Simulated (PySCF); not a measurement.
# KBr: NMR shieldings, spin-spin couplings, relativistic core levels

What do calculations give for the NMR shieldings, spin-spin couplings, relativistic core levels of KBr (`[K][Br]`)?

Programs: PySCF 2.14.0, with routines of our own; each step states its level. All values are computed. Atoms count from 0.

**Experimental background.**

Q: How long is the bond?
A: The equilibrium K–Br separation is given as 0.282 nm in a reference work [3]. This applies to the isolated molecule, not to the crystal.

Q: How much energy is needed to break it?
A: Reference works give 3.97 eV [3], 91.5 kcal/mol [4] and 378.7 kJ/mol [2]. The first two agree within rounding, and the third is lower by about 4 kJ/mol, or 0.04 eV. Spin–orbit coupling matters more than this spread: it lowers the ground level of the free bromine atom by about 0.15 eV, so a calculation that omits it gives a dissociation energy too high by about that amount.

Q: How large is the dipole moment?
A: Two compiled magnitudes are 10.63 D [5] and 10.41 D [6]. The second is an older value, and later measurements support the first.

Q: Does the molecule bind an extra electron?
A: Yes. The compiled electron affinity of the neutral molecule is 0.642 ± 0.01 eV [1], so the anion is stable against loss of the electron.

Q: What is known of the field gradient at the bromine nucleus?
A: The quadrupole coupling constant of ⁷⁹Br has a magnitude of 10.244 MHz in a 1955 compilation [7]. Comparing it with a computed field gradient also requires the nuclear quadrupole moment of ⁷⁹Br.

Sources

[1] a printed reference work, on electron affinities of molecules and radicals
[2] a printed reference work, on melting points, boiling points and bond dissociation energies
[3] a printed reference work, on ionic bonding in diatomic molecules
[4] a printed reference work, on polar covalence and bond energies of gaseous halides
[5] a printed reference work, on molecular shape, bond polarity and dipole moments
[6] a printed reference work, on bond lengths and dipole moments of small molecules
[7] a printed reference work, on nuclear quadrupole coupling in diatomic halides

This is context; the session makes no direct comparison.

### Step 1. The starting structure

2 atoms, charge 0, multiplicity 1; geometry from: GFN2-xTB.

### Step 2. Geometry optimisation at PBE0-D3(BJ)/def2-SVP

The job: settings as JSON, then the geometry in Å.

```
{"job": {"xc": "PBE0", "basis": "def2-SVP", "d3": "d3bj", "grid": 1, "maxiter": 30, "shake": 0.01, "kind": "geom"}, "charge": 0, "multiplicity": 1}
K      1.442720    -0.028550     0.001460
Br    -1.425230    -0.000270    -0.013580
```

Started as:

```sh
OMP_NUM_THREADS=1 python heavy_run.py task.json out
```

The driver reads the jobs from task.json and runs them one after another.

The log of the run:

```text
step   0  E = -3173.30142673  max force = 0.002465
step   1  E = -3173.30114556  max force = 0.005496
step   2  E = -3173.30134429  max force = 0.004159
step   3  E = -3173.30152480  max force = 0.002023
step   4  E = -3173.30157992  max force = 0.001928
step   5  E = -3173.30157922  max force = 0.001886
optimisation converged
```

Wall time 3.5 s (1 thread of Intel Xeon 6975P-C, shared host); peak memory 0.27 GiB.

Step by step: (the energy doesn't fall at every step)

| step | energy from step 0 (eV) | largest force component (eV/Å) |
| --- | --- | --- |
| 0 | 0.0000 | 0.1268 |
| 1 | 0.0077 | 0.2826 |
| 2 | 0.0022 | 0.2139 |
| 3 | -0.0027 | 0.1040 |
| 4 | -0.0042 | 0.0991 |
| 5 | -0.0041 | 0.0970 |

The bond:

| bond | before (Å) | after (Å) | change (Å) |
| --- | --- | --- | --- |
| K0–Br1 | 2.868 | 2.837 | -0.031 |

The next job starts from the end point, and lists it.

| at the end point | value |
| --- | --- |
| point group (found at 0.08 Å tolerance) | Cinfv |
| rotational constants (GHz, main isotopes) | 2.407, 2.407 |
| dipole moment (D) | 10.32 |

### Step 3. NMR shieldings: PBE/pcJ-1 Br:dyall-v2z K:dyall-v2z, spin–orbit

The job: settings as JSON, then the geometry in Å.

```
{"job": {"kind": "hnmr", "xc": "PBE", "basis": {"default": "pcJ-1", "Br": "dyall-v2z", "K": "dyall-v2z"}, "rel": "so"}, "charge": 0, "multiplicity": 1}
K     -1.306126     0.437063    -0.288466
Br     1.323459    -0.465893     0.276338
```

Method: PBE/pcJ-1 Br:dyall-v2z K:dyall-v2z GIAO NMR shielding, X2C with spin-orbit coupling, screened-nuclear two-electron part, Gaussian nuclei, gas phase.

The log of the run:

```text
spin-free SCF
coarse grid: 14568 points
cycle   1  E = -3208.0271145628  dE = -1.369e-01  |g| = 4.075e-01  |ddm| = 1.019e+00
cycle   2  E = -3207.5798733026  dE =  4.472e-01  |g| = 1.101e+00  |ddm| = 2.219e+00
cycle   3  E = -3208.0712674153  dE = -4.914e-01  |g| = 9.043e-02  |ddm| = 1.838e+00
cycle   4  E = -3208.0725293127  dE = -1.262e-03  |g| = 3.425e-02  |ddm| = 1.146e-01
cycle   5  E = -3208.0727332332  dE = -2.039e-04  |g| = 6.183e-03  |ddm| = 5.552e-02
cycle   6  E = -3208.0727430444  dE = -9.811e-06  |g| = 2.223e-03  |ddm| = 8.066e-03
final grid: 25752 points
cycle   7  E = -3208.0729965674  dE =  9.091e-07  |g| = 3.410e-03  |ddm| = 9.760e-03
cycle   8  E = -3208.0729920735  dE =  4.494e-06  |g| = 5.828e-03  |ddm| = 1.347e-02
cycle   9  E = -3208.0730001208  dE = -8.047e-06  |g| = 7.114e-04  |ddm| = 7.379e-03
cycle  10  E = -3208.0730002004  dE = -7.953e-08  |g| = 1.053e-04  |ddm| = 8.739e-04
cycle  11  E = -3208.0730002037  dE = -3.306e-09  |g| = 1.523e-05  |ddm| = 1.368e-04
converged SCF energy = -3208.0730002037
two-component SCF
cycle   1  E = -3208.0049735351  dE = -3.208e+03  |FDS-SDF| = 2.201e+01
cycle   2  E = -3208.1525254686  dE = -1.476e-01  |FDS-SDF| = 7.830e-03
cycle   3  E = -3208.1525255885  dE = -1.199e-07  |FDS-SDF| = 2.050e-03
cycle   4  E = -3208.1525256846  dE = -9.609e-08  |FDS-SDF| = 8.975e-04
cycle   5  E = -3208.1525257829  dE = -9.830e-08  |FDS-SDF| = 2.577e-04
cycle   6  E = -3208.1525257990  dE = -1.611e-08  |FDS-SDF| = 3.476e-05
converged, E = -3208.1525257990

Field gradients (au) and densities at the nuclei (bohr^-3)
atom        Vxx        Vyy        Vzz        centre      nuclear mean
  0 K      0.1485     0.1485    -0.2970       4900.415       4899.784
  1 Br    -0.4805    -0.4847     0.9653      40851.114      40791.182
without picture change
  1 Br                           0.9954                     66305.145

Core orbital energies (eV)
atom   shell        mean    spread
  0 K  1s        -3520.433   0.000
  0 K  2s         -353.466   0.000
  0 K  3s          -35.596   0.000
  0 K  2p1/2      -282.096   0.000
  0 K  2p3/2      -279.268   0.010
  0 K  3p1/2       -19.279   0.000
  0 K  3p3/2       -19.009   0.064
  1 Br 1s       -13297.372   0.000
  1 Br 2s        -1726.618   0.000
  1 Br 3s         -233.274   0.000
  1 Br 4s          -16.211   0.000
  1 Br 2p1/2     -1554.072   0.000
  1 Br 2p3/2     -1507.059   0.011
  1 Br 3p1/2      -173.370   0.000
  1 Br 3p3/2      -166.569   0.041
  1 Br 3d3/2       -62.754   0.044
  1 Br 3d5/2       -61.708   0.058

vertical triplet (scalar unrestricted SCF): 4.043 eV

Shielding tensors (ppm)
atom      isotropic    diamagn.    paramagn.     s11        s22        s33       span
  0 K      1264.75     1303.33      -38.58    1210.95    1210.95    1372.35     161.40
  1 Br     3246.31     2989.09      257.22    3157.29    3157.31    3424.32     267.03
```

Wall time 6 s (1 thread of Intel Xeon 6975P-C, shared host); peak memory 0.58 GiB.

From this job:

| quantity | value |
| --- | --- |
| energy from spin-orbit coupling | -0.0795 Eh |

### Step 4. Spin-spin couplings: PBE/pcJ-1 Br:dyall-v2z K:dyall-v2z, spin–orbit

The job: settings as JSON, then the geometry in Å.

```
{"job": {"kind": "hj", "xc": "PBE", "basis": {"default": "pcJ-1", "Br": "dyall-v2z", "K": "dyall-v2z"}, "rel": "so", "atoms": [1]}, "charge": 0, "multiplicity": 1}
K     -1.306126     0.437063    -0.288466
Br     1.323459    -0.465893     0.276338
```

Level: PBE/pcJ-1 Br:dyall-v2z K:dyall-v2z indirect spin-spin coupling, X2C with spin-orbit coupling, screened-nuclear two-electron part, Gaussian nuclei, gas phase.

The log of the run:

```text
spin-free SCF
coarse grid: 14568 points
cycle   1  E = -3208.0271145628  dE = -1.369e-01  |g| = 4.075e-01  |ddm| = 1.019e+00
cycle   2  E = -3207.5798733026  dE =  4.472e-01  |g| = 1.101e+00  |ddm| = 2.219e+00
cycle   3  E = -3208.0712674153  dE = -4.914e-01  |g| = 9.043e-02  |ddm| = 1.838e+00
cycle   4  E = -3208.0725293127  dE = -1.262e-03  |g| = 3.425e-02  |ddm| = 1.146e-01
cycle   5  E = -3208.0727332332  dE = -2.039e-04  |g| = 6.183e-03  |ddm| = 5.552e-02
cycle   6  E = -3208.0727430444  dE = -9.811e-06  |g| = 2.223e-03  |ddm| = 8.066e-03
final grid: 25752 points
cycle   7  E = -3208.0729965674  dE =  9.091e-07  |g| = 3.410e-03  |ddm| = 9.760e-03
cycle   8  E = -3208.0729920735  dE =  4.494e-06  |g| = 5.828e-03  |ddm| = 1.347e-02
cycle   9  E = -3208.0730001208  dE = -8.047e-06  |g| = 7.114e-04  |ddm| = 7.379e-03
cycle  10  E = -3208.0730002004  dE = -7.953e-08  |g| = 1.053e-04  |ddm| = 8.739e-04
cycle  11  E = -3208.0730002037  dE = -3.306e-09  |g| = 1.523e-05  |ddm| = 1.368e-04
converged SCF energy = -3208.0730002037
two-component SCF
cycle   1  E = -3208.0049735351  dE = -3.208e+03  |FDS-SDF| = 2.201e+01
cycle   2  E = -3208.1525254686  dE = -1.476e-01  |FDS-SDF| = 7.830e-03
cycle   3  E = -3208.1525255885  dE = -1.199e-07  |FDS-SDF| = 2.050e-03
cycle   4  E = -3208.1525256846  dE = -9.609e-08  |FDS-SDF| = 8.975e-04
cycle   5  E = -3208.1525257829  dE = -9.830e-08  |FDS-SDF| = 2.577e-04
cycle   6  E = -3208.1525257990  dE = -1.611e-08  |FDS-SDF| = 3.476e-05
converged, E = -3208.1525257990

Indirect spin-spin couplings
  i        j     bonds      J/Hz   K/1e19 T2/J   anisotropy/Hz
  1  79Br   0  39K    1        4.12       29.20       108.2
```

Wall time 3.6 s (1 thread of Intel Xeon 6975P-C, shared host); peak memory 0.45 GiB.

From this job:

| quantity | value |
| --- | --- |
| energy from spin-orbit coupling | -0.0795 Eh |

### Step 5. Relativistic core levels: PBE/pcJ-1 Br:dyall-v2z K:dyall-v2z, spin–orbit

The job: settings as JSON, then the geometry in Å.

```
{"job": {"kind": "hxps", "xc": "PBE", "basis": {"default": "pcJ-1", "Br": "dyall-v2z", "K": "dyall-v2z"}, "rel": "so", "holes": [[1, "3d"]]}, "charge": 0, "multiplicity": 1}
K     -1.306126     0.437063    -0.288466
Br     1.323459    -0.465893     0.276338
```

With the program's defaults for keys left out, this is: PBE/pcJ-1 Br:dyall-v2z K:dyall-v2z core ionisation, delta-SCF with one localised hole, X2C with spin-orbit coupling, screened-nuclear two-electron part, Gaussian nuclei, gas phase.

The log of the run:

```text
spin-free SCF
coarse grid: 14568 points
cycle   1  E = -3208.0271145628  dE = -1.369e-01  |g| = 4.075e-01  |ddm| = 1.019e+00
cycle   2  E = -3207.5798733026  dE =  4.472e-01  |g| = 1.101e+00  |ddm| = 2.219e+00
cycle   3  E = -3208.0712674153  dE = -4.914e-01  |g| = 9.043e-02  |ddm| = 1.838e+00
cycle   4  E = -3208.0725293127  dE = -1.262e-03  |g| = 3.425e-02  |ddm| = 1.146e-01
cycle   5  E = -3208.0727332332  dE = -2.039e-04  |g| = 6.183e-03  |ddm| = 5.552e-02
cycle   6  E = -3208.0727430444  dE = -9.811e-06  |g| = 2.223e-03  |ddm| = 8.066e-03
final grid: 25752 points
cycle   7  E = -3208.0729965674  dE =  9.091e-07  |g| = 3.410e-03  |ddm| = 9.760e-03
cycle   8  E = -3208.0729920735  dE =  4.494e-06  |g| = 5.828e-03  |ddm| = 1.347e-02
cycle   9  E = -3208.0730001208  dE = -8.047e-06  |g| = 7.114e-04  |ddm| = 7.379e-03
cycle  10  E = -3208.0730002004  dE = -7.953e-08  |g| = 1.053e-04  |ddm| = 8.739e-04
cycle  11  E = -3208.0730002037  dE = -3.306e-09  |g| = 1.523e-05  |ddm| = 1.368e-04
converged SCF energy = -3208.0730002037
two-component SCF
cycle   1  E = -3208.0049735351  dE = -3.208e+03  |FDS-SDF| = 2.201e+01
cycle   2  E = -3208.1525254686  dE = -1.476e-01  |FDS-SDF| = 7.830e-03
cycle   3  E = -3208.1525255885  dE = -1.199e-07  |FDS-SDF| = 2.050e-03
cycle   4  E = -3208.1525256846  dE = -9.609e-08  |FDS-SDF| = 8.975e-04
cycle   5  E = -3208.1525257829  dE = -9.830e-08  |FDS-SDF| = 2.577e-04
cycle   6  E = -3208.1525257990  dE = -1.611e-08  |FDS-SDF| = 3.476e-05
converged, E = -3208.1525257990

Field gradients (au) and densities at the nuclei (bohr^-3)
atom        Vxx        Vyy        Vzz        centre      nuclear mean
  0 K      0.1485     0.1485    -0.2970       4900.415       4899.784
  1 Br    -0.4805    -0.4847     0.9653      40851.114      40791.182
without picture change
  1 Br                           0.9954                     66305.145

Core orbital energies (eV)
atom   shell        mean    spread
  0 K  1s        -3520.433   0.000
  0 K  2s         -353.466   0.000
  0 K  3s          -35.596   0.000
  0 K  2p1/2      -282.096   0.000
  0 K  2p3/2      -279.268   0.010
  0 K  3p1/2       -19.279   0.000
  0 K  3p3/2       -19.009   0.064
  1 Br 1s       -13297.372   0.000
  1 Br 2s        -1726.618   0.000
  1 Br 3s         -233.274   0.000
  1 Br 4s          -16.211   0.000
  1 Br 2p1/2     -1554.072   0.000
  1 Br 2p3/2     -1507.059   0.011
  1 Br 3p1/2      -173.370   0.000
  1 Br 3p3/2      -166.569   0.041
  1 Br 3d3/2       -62.754   0.044
  1 Br 3d5/2       -61.708   0.058

hole in 3d5/2 of atom 1
cycle   1  E = -3205.1235648747  dE = -3.205e+03  |FDS-SDF| = 2.212e+00
cycle   2  E = -3205.1292595652  dE = -5.695e-03  |FDS-SDF| = 2.649e+00
cycle   3  E = -3205.4897355922  dE = -3.605e-01  |FDS-SDF| = 1.747e-01
cycle   4  E = -3205.4942729237  dE = -4.537e-03  |FDS-SDF| = 3.705e-02
cycle   5  E = -3205.4945650951  dE = -2.922e-04  |FDS-SDF| = 1.879e-03
cycle   6  E = -3205.4945657066  dE = -6.115e-07  |FDS-SDF| = 7.127e-04
cycle   7  E = -3205.4945657942  dE = -8.761e-08  |FDS-SDF| = 6.950e-05
converged, E = -3205.4945657942

Core binding energies (eV)
atom   line    delta-SCF   -orbital   splitting
  1 Br 3d5/2      72.313      61.71     1.046
```

Run time: 2.9 s. Hardware: 1 thread of Intel Xeon 6975P-C, shared host; peak memory 0.45 GiB.

Key values:

| quantity | value |
| --- | --- |
| energy from spin-orbit coupling | -0.0795 Eh |

### Step 6. NMR shieldings: PBE/pcJ-1 Br:dyall-v2z K:dyall-v2z, non-relativistic

The job: settings as JSON, then the geometry in Å.

```
{"job": {"kind": "hnmr", "xc": "PBE", "basis": {"default": "pcJ-1", "Br": "dyall-v2z", "K": "dyall-v2z"}, "rel": "nr"}, "charge": 0, "multiplicity": 1}
K     -1.306126     0.437063    -0.288466
Br     1.323459    -0.465893     0.276338
```

With the program's defaults for keys left out, this is: PBE/pcJ-1 Br:dyall-v2z K:dyall-v2z GIAO NMR shielding, non-relativistic, Gaussian nuclei, gas phase.

The log of the run:

```text
non-relativistic SCF
coarse grid: 14568 points
cycle   1  E = -3173.5191056100  dE = -2.214e+01  |g| = 2.612e+00  |ddm| = 1.151e+00
cycle   2  E = -3173.4514461487  dE =  6.766e-02  |g| = 9.033e-01  |ddm| = 1.528e+00
cycle   3  E = -3173.5186946621  dE = -6.725e-02  |g| = 4.247e-01  |ddm| = 1.633e+00
cycle   4  E = -3173.5738471362  dE = -5.515e-02  |g| = 2.563e-01  |ddm| = 8.777e-01
cycle   5  E = -3173.5787436761  dE = -4.897e-03  |g| = 4.288e-02  |ddm| = 2.319e-01
cycle   6  E = -3173.5792798008  dE = -5.361e-04  |g| = 9.248e-03  |ddm| = 1.005e-01
cycle   7  E = -3173.5793139481  dE = -3.415e-05  |g| = 1.640e-03  |ddm| = 1.827e-02
cycle   8  E = -3173.5793145179  dE = -5.697e-07  |g| = 2.772e-04  |ddm| = 1.654e-03
final grid: 25752 points
cycle   9  E = -3173.5793736849  dE = -6.768e-07  |g| = 3.273e-04  |ddm| = 1.548e-03
cycle  10  E = -3173.5793736845  dE =  3.929e-10  |g| = 3.553e-04  |ddm| = 4.128e-04
cycle  11  E = -3173.5793737012  dE = -1.670e-08  |g| = 5.009e-05  |ddm| = 2.514e-04
cycle  12  E = -3173.5793737016  dE = -3.147e-10  |g| = 1.575e-05  |ddm| = 6.256e-05
converged SCF energy = -3173.5793737016
check of the scalar solution
cycle   1  E = -3173.5793737016  dE = -3.174e+03  |FDS-SDF| = 1.575e-05
cycle   2  E = -3173.5793737015  dE =  4.093e-11  |FDS-SDF| = 2.386e-05
converged, E = -3173.5793737015

Field gradients (au) and densities at the nuclei (bohr^-3)
atom        Vxx        Vyy        Vzz        centre      nuclear mean
  0 K      0.1506     0.1506    -0.3012       4478.132       4477.634
  1 Br    -0.4262    -0.4301     0.8564      29280.421      29256.583

Core orbital energies (eV)
atom   shell        mean    spread
  0 K  1s        -3505.160   0.000
  0 K  2s         -350.696   0.000
  0 K  3s          -35.296   0.000
  0 K  2p         -280.141   0.015
  0 K  3p          -19.131   0.087
  1 Br 1s       -13082.963   0.000
  1 Br 2s        -1676.907   0.000
  1 Br 3s         -225.049   0.000
  1 Br 4s          -15.538   0.000
  1 Br 2p        -1511.119   0.016
  1 Br 3p         -167.070   0.059
  1 Br 3d          -63.750   0.061

Shielding tensors (ppm)
atom      isotropic    diamagn.    paramagn.     s11        s22        s33       span
  0 K      1231.88     1327.61      -95.73    1181.86    1181.86    1331.92     150.07
  1 Br     2937.98     3125.12     -187.14    2842.24    2842.26    3129.45     287.20
```

Run time: 1.7 s. Hardware: 1 thread of Intel Xeon 6975P-C, shared host; peak memory 0.49 GiB.

### Step 7. Spin-spin couplings: PBE/pcJ-1 Br:dyall-v2z K:dyall-v2z, non-relativistic

The job: settings as JSON, then the geometry in Å.

```
{"job": {"kind": "hj", "xc": "PBE", "basis": {"default": "pcJ-1", "Br": "dyall-v2z", "K": "dyall-v2z"}, "rel": "nr", "atoms": [1]}, "charge": 0, "multiplicity": 1}
K     -1.306126     0.437063    -0.288466
Br     1.323459    -0.465893     0.276338
```

Method: PBE/pcJ-1 Br:dyall-v2z K:dyall-v2z indirect spin-spin coupling, non-relativistic, Gaussian nuclei, gas phase.

The log of the run:

```text
non-relativistic SCF
coarse grid: 14568 points
cycle   1  E = -3173.5191056100  dE = -2.214e+01  |g| = 2.612e+00  |ddm| = 1.151e+00
cycle   2  E = -3173.4514461487  dE =  6.766e-02  |g| = 9.033e-01  |ddm| = 1.528e+00
cycle   3  E = -3173.5186946621  dE = -6.725e-02  |g| = 4.247e-01  |ddm| = 1.633e+00
cycle   4  E = -3173.5738471362  dE = -5.515e-02  |g| = 2.563e-01  |ddm| = 8.777e-01
cycle   5  E = -3173.5787436761  dE = -4.897e-03  |g| = 4.288e-02  |ddm| = 2.319e-01
cycle   6  E = -3173.5792798008  dE = -5.361e-04  |g| = 9.248e-03  |ddm| = 1.005e-01
cycle   7  E = -3173.5793139481  dE = -3.415e-05  |g| = 1.640e-03  |ddm| = 1.827e-02
cycle   8  E = -3173.5793145179  dE = -5.697e-07  |g| = 2.772e-04  |ddm| = 1.654e-03
final grid: 25752 points
cycle   9  E = -3173.5793736849  dE = -6.768e-07  |g| = 3.273e-04  |ddm| = 1.548e-03
cycle  10  E = -3173.5793736845  dE =  3.929e-10  |g| = 3.553e-04  |ddm| = 4.128e-04
cycle  11  E = -3173.5793737012  dE = -1.670e-08  |g| = 5.009e-05  |ddm| = 2.514e-04
cycle  12  E = -3173.5793737016  dE = -3.147e-10  |g| = 1.575e-05  |ddm| = 6.256e-05
converged SCF energy = -3173.5793737016
two-component SCF
cycle   1  E = -3173.5793737016  dE = -3.174e+03  |FDS-SDF| = 1.575e-05
cycle   2  E = -3173.5793737015  dE =  3.320e-11  |FDS-SDF| = 2.386e-05
converged, E = -3173.5793737015

Indirect spin-spin couplings
  i        j     bonds      J/Hz   K/1e19 T2/J   anisotropy/Hz
  1  79Br   0  39K    1       -1.80      -12.73       121.1
```

It took 1.8 s on 1 thread of Intel Xeon 6975P-C, shared host; peak memory 0.46 GiB.

### Step 8. NMR shieldings: PBE/pcJ-1 Br:dyall-v2z K:dyall-v2z, spin-free

The job: settings as JSON, then the geometry in Å.

```
{"job": {"kind": "hnmr", "xc": "PBE", "basis": {"default": "pcJ-1", "Br": "dyall-v2z", "K": "dyall-v2z"}, "rel": "sf"}, "charge": 0, "multiplicity": 1}
K     -1.306126     0.437063    -0.288466
Br     1.323459    -0.465893     0.276338
```

Level: PBE/pcJ-1 Br:dyall-v2z K:dyall-v2z GIAO NMR shielding, spin-free X2C, Gaussian nuclei, gas phase.

The log of the run:

```text
spin-free SCF
coarse grid: 14568 points
cycle   1  E = -3208.0271145628  dE = -1.369e-01  |g| = 4.075e-01  |ddm| = 1.019e+00
cycle   2  E = -3207.5798733026  dE =  4.472e-01  |g| = 1.101e+00  |ddm| = 2.219e+00
cycle   3  E = -3208.0712674153  dE = -4.914e-01  |g| = 9.043e-02  |ddm| = 1.838e+00
cycle   4  E = -3208.0725293127  dE = -1.262e-03  |g| = 3.425e-02  |ddm| = 1.146e-01
cycle   5  E = -3208.0727332332  dE = -2.039e-04  |g| = 6.183e-03  |ddm| = 5.552e-02
cycle   6  E = -3208.0727430444  dE = -9.811e-06  |g| = 2.223e-03  |ddm| = 8.066e-03
final grid: 25752 points
cycle   7  E = -3208.0729965674  dE =  9.091e-07  |g| = 3.410e-03  |ddm| = 9.760e-03
cycle   8  E = -3208.0729920735  dE =  4.494e-06  |g| = 5.828e-03  |ddm| = 1.347e-02
cycle   9  E = -3208.0730001208  dE = -8.047e-06  |g| = 7.114e-04  |ddm| = 7.379e-03
cycle  10  E = -3208.0730002004  dE = -7.953e-08  |g| = 1.053e-04  |ddm| = 8.739e-04
cycle  11  E = -3208.0730002037  dE = -3.306e-09  |g| = 1.523e-05  |ddm| = 1.368e-04
converged SCF energy = -3208.0730002037
check of the scalar solution
cycle   1  E = -3208.0730002037  dE = -3.208e+03  |FDS-SDF| = 1.523e-05
cycle   2  E = -3208.0730002036  dE =  4.002e-11  |FDS-SDF| = 2.221e-05
converged, E = -3208.0730002036

Field gradients (au) and densities at the nuclei (bohr^-3)
atom        Vxx        Vyy        Vzz        centre      nuclear mean
  0 K      0.1489     0.1490    -0.2979       4900.393       4899.762
  1 Br    -0.4804    -0.4846     0.9650      40847.571      40787.639
without picture change
  1 Br                           0.9959                     66305.687

Core orbital energies (eV)
atom   shell        mean    spread
  0 K  1s        -3520.441   0.000
  0 K  2s         -353.469   0.000
  0 K  3s          -35.597   0.000
  0 K  2p         -280.208   0.015
  0 K  3p          -19.100   0.088
  1 Br 1s       -13297.542   0.000
  1 Br 2s        -1726.644   0.000
  1 Br 3s         -233.274   0.000
  1 Br 4s          -16.205   0.000
  1 Br 2p        -1522.462   0.017
  1 Br 3p         -168.790   0.062
  1 Br 3d          -62.122   0.065

Shielding tensors (ppm)
atom      isotropic    diamagn.    paramagn.     s11        s22        s33       span
  0 K      1238.61     1329.72      -91.11    1188.96    1188.97    1337.89     148.93
  1 Br     2981.22     3139.04     -157.82    2881.90    2881.92    3179.83     297.92
```

Wall time 2.1 s (1 thread of Intel Xeon 6975P-C, shared host); peak memory 0.49 GiB.

[end of part 1 of 2]
